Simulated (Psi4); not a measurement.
**HF/def2-TZVPP (sweep point 4) run of NaBr (SMILES [Na][Br])**

Aim: the energy change on altering one bond length of NaBr at HF/def2-TZVPP (sweep point 4), from 2 runs. 

Program for the calculation: Psi4 1.11.

**Experimental background.**

The values below are compiled figures from reference works for the free diatomic molecule, not for the rock-salt crystal. They serve as a general guide rather than as fine tests of a calculation.

The equilibrium bond length is $250.2\ \mathrm{pm}$ for $\mathrm{Na^{79}Br}$ [3]; a rounded value of $2.50\ \text{Å}$ is also given [2].

The electric dipole moment is listed as $9.09\ \mathrm{D}$ [2], as $9.12\ \mathrm{D}$ [4] and, for $\mathrm{Na^{79}Br}$, as $30.44 \times 10^{-30}\ \mathrm{C\,m}$ [3]. All three correspond to about $9.1\ \mathrm{D}$.

For the stretching vibration, the harmonic frequency is given as $302\ \mathrm{cm^{-1}}$ [6]. The value of $298.5\ \mathrm{cm^{-1}}$ for $\mathrm{Na^{79}Br}$ [3] is listed as a fundamental but is most likely a harmonic frequency too. Anharmonicity places the true fundamental roughly 2 to 3 $\mathrm{cm^{-1}}$ below the harmonic frequency, so both values are best compared with a calculated harmonic frequency.

The dissociation energy $D_e$ of $\mathrm{Na^{79}Br}$ to neutral atoms is $360\ \mathrm{kJ\,mol^{-1}}$ [3]. An experimental bond energy of $88.5\ \mathrm{kcal\,mol^{-1}}$ [5] is higher by about $10\ \mathrm{kJ\,mol^{-1}}$. Two corrections matter in a comparison with theory. Zero-point motion makes the energy measured from the lowest vibrational level about $2\ \mathrm{kJ\,mol^{-1}}$ smaller than $D_e$. Spin-orbit splitting in the free bromine atom lowers the dissociation limit, so that a calculation without it overestimates the dissociation energy by about $15\ \mathrm{kJ\,mol^{-1}}$.

The electron affinity of the molecule is $0.788 \pm 0.01\ \mathrm{eV}$ [1]. The nuclear quadrupole coupling constant of $^{79}\mathrm{Br}$ has a magnitude of about $58\ \mathrm{MHz}$ [7], a rounded older value.

Sources

[1] a printed reference work, on electron affinities of molecules and radicals
[2] a printed reference work, on thermodynamic properties and molecular dipole moments tables
[3] a printed reference work, on ionic bonding in gas-phase alkali halide molecules
[4] a printed reference work, on molecular shape, bond polarity and dipole moments
[5] a printed reference work, on polar covalence and bond energies of gaseous halides
[6] a printed reference work, on vibrational frequencies versus valence and coordination number
[7] a printed reference work, on nuclear quadrupole coupling in diatomic halides

This is context; the session makes no direct comparison.

## 1. The system as given

The species is NaBr (2 atoms), meant as a singlet with charge 0. SMILES: `[Na][Br]`. The shape is that of a PBE0-D4/def2-TZVP optimisation.

Bond lengths: Na1–Br2 2.507 Å.

## 2. A single-point energy at HF/def2-TZVPP (sweep point 4)

Input file brna.in:

```
memory 1600 mb

molecule {
  0 1
  Na     1.067110    -0.379380     0.537360
  Br    -1.067110     0.379380    -0.537360
  units angstrom
  symmetry c1
}

set basis def2-TZVPP
set puream true
set scf_type pk

e_tot, wfn = energy("scf", return_wfn=True)
print_variables()
```

Run with:

```console
$ psi4 -n 1 brna.in brna.out
```

brna.out:

```text
[...]
  Running in c1 symmetry.
[...]
  Nuclear repulsion =   81.261959260460401
[...]
  Multiplicity = 1
[...]
  Nalpha       = 23
  Nbeta        = 23
[...]
    Number of basis functions: 80
[...]
   @RHF iter   1: -2734.05561843027772   -1.84421e+00   1.60515e-02 DIIS/ADIIS
[...]
   @RHF iter   7: -2734.35310535524877   -1.12327e-07   6.09544e-07 DIIS
[...]
    Orbital Energies [Eh]
    ---------------------
    Doubly Occupied:
       1A   -489.905977     2A    -65.048949     3A    -58.403373
       4A    -58.403303     5A    -58.403303     6A    -40.508620
       7A     -9.722152     8A     -7.330576     9A     -7.329792
      10A     -7.329792    11A     -3.071408    12A     -3.071054
      13A     -3.071054    14A     -3.070241    15A     -3.070241
      16A     -2.830193    17A     -1.552961    18A     -1.552805
      19A     -1.552805    20A     -0.882653    21A     -0.348680
      22A     -0.330216    23A     -0.330216
[...]
  @RHF Final Energy: -2734.35310535524877
   => Energetics <=
    Nuclear Repulsion Energy =             81.2619592604604009
    One-Electron Energy =               -3976.9893431188907016
    Two-Electron Energy =                1161.3742785031815856
    Total Energy =                      -2734.3531053552487720
[...]
 Multipole Moments:
 ------------------------------------------------------------------------------------
     Multipole            Electronic (a.u.)      Nuclear  (a.u.)        Total (a.u.)
 ------------------------------------------------------------------------------------
 L = 1.  Multiply by 2.5417464519 to convert [e a0] to [Debye]
 Dipole X            :         -0.0000000            0.0000000           -0.0000000
 Dipole Y            :         -0.0000000            0.0000000           -0.0000000
 Dipole Z            :          0.7459663            2.9502806            3.6962469
 Magnitude           :                                                    3.6962469
[...]
```

Wall time 3.6 s (1 thread of Intel Xeon at 2.70GHz, shared host); peak memory 0.3 GiB.

## 3. The distorted shape at the same level

Input file calc.dat:

```
memory 1.6 GB

molecule mol {
  0 1
  Na     2.774477    -0.986385     1.397132
  Br    -1.067110     0.379380    -0.537360
  symmetry c1
}

set puream true
set scf_type pk

energy_value, wavefunction = energy('hf/def2-TZVPP', return_wfn=True)
```

Run with:

```console
$ psi4 -n 1 calc.dat calc.out
```

calc.out:

```text
[...]
  Running in c1 symmetry.
[...]
  Nuclear repulsion =   45.145635802234565
[...]
  Multiplicity = 1
[...]
  Nalpha       = 23
  Nbeta        = 23
[...]
    Number of basis functions: 80
[...]
   @RHF iter   1: -2733.96183135682850   -1.86505e+00   1.61524e-02 DIIS/ADIIS
[...]
   @RHF iter   9: -2734.27669338895339   -3.03662e-08   1.10704e-07 DIIS
[...]
    Orbital Energies [Eh]
    ---------------------
    Doubly Occupied:
       1A   -489.834966     2A    -64.977745     3A    -58.332284
       4A    -58.332020     5A    -58.332020     6A    -40.625510
       7A     -9.650798     8A     -7.259366     9A     -7.258235
      10A     -7.258235    11A     -3.000394    12A     -2.999908
      13A     -2.999908    14A     -2.998446    15A     -2.998446
      16A     -2.941769    17A     -1.665183    18A     -1.665183
      19A     -1.664390    20A     -0.803790    21A     -0.257321
      22A     -0.257321    23A     -0.257149
[...]
  @RHF Final Energy: -2734.27669338895339
   => Energetics <=
    Nuclear Repulsion Energy =             45.1456358022345654
    One-Electron Energy =               -3906.1038801871118267
    Two-Electron Energy =                1126.6815509959239989
    Total Energy =                      -2734.2766933889533902
[...]
 Multipole Moments:
 ------------------------------------------------------------------------------------
     Multipole            Electronic (a.u.)      Nuclear  (a.u.)        Total (a.u.)
 ------------------------------------------------------------------------------------
 L = 1.  Multiply by 2.5417464519 to convert [e a0] to [Debye]
 Dipole X            :          0.0000000            0.0000000            0.0000000
 Dipole Y            :         -0.0000000            0.0000000           -0.0000000
 Dipole Z            :          2.4222366            5.3104930            7.7327296
 Magnitude           :                                                    7.7327296
[...]
```

It took 3.6 s on 1 thread of Intel Xeon at 2.70GHz, shared host; peak memory 0.3 GiB.

## 4. Outcome

Level: HF/def2-TZVPP (sweep point 4).

```
                                                           quantity           value
                                          first shape: total energy  -2734.35311 Eh
                                         first shape: dipole moment          9.39 D
                                           first shape: HOMO energy        -8.99 eV
                                           first shape: LUMO energy        -0.49 eV
                                         first shape: HOMO–LUMO gap         8.50 eV
                                      distorted shape: total energy  -2734.27669 Eh
                                     distorted shape: dipole moment         19.65 D
                                       distorted shape: HOMO energy        -7.00 eV
                                       distorted shape: LUMO energy        -1.86 eV
                                     distorted shape: HOMO–LUMO gap         5.13 eV
energy change with the Na1–Br2 bond stretched from 2.507 to 4.513 Å        2.079 eV
```

**Reading.** With the Na1–Br2 bond stretched from 2.507 to 4.513 Å the energy rises by 2.08 eV (48 kcal/mol). The first shape isn't relaxed at this level, so the change isn't measured from a minimum.
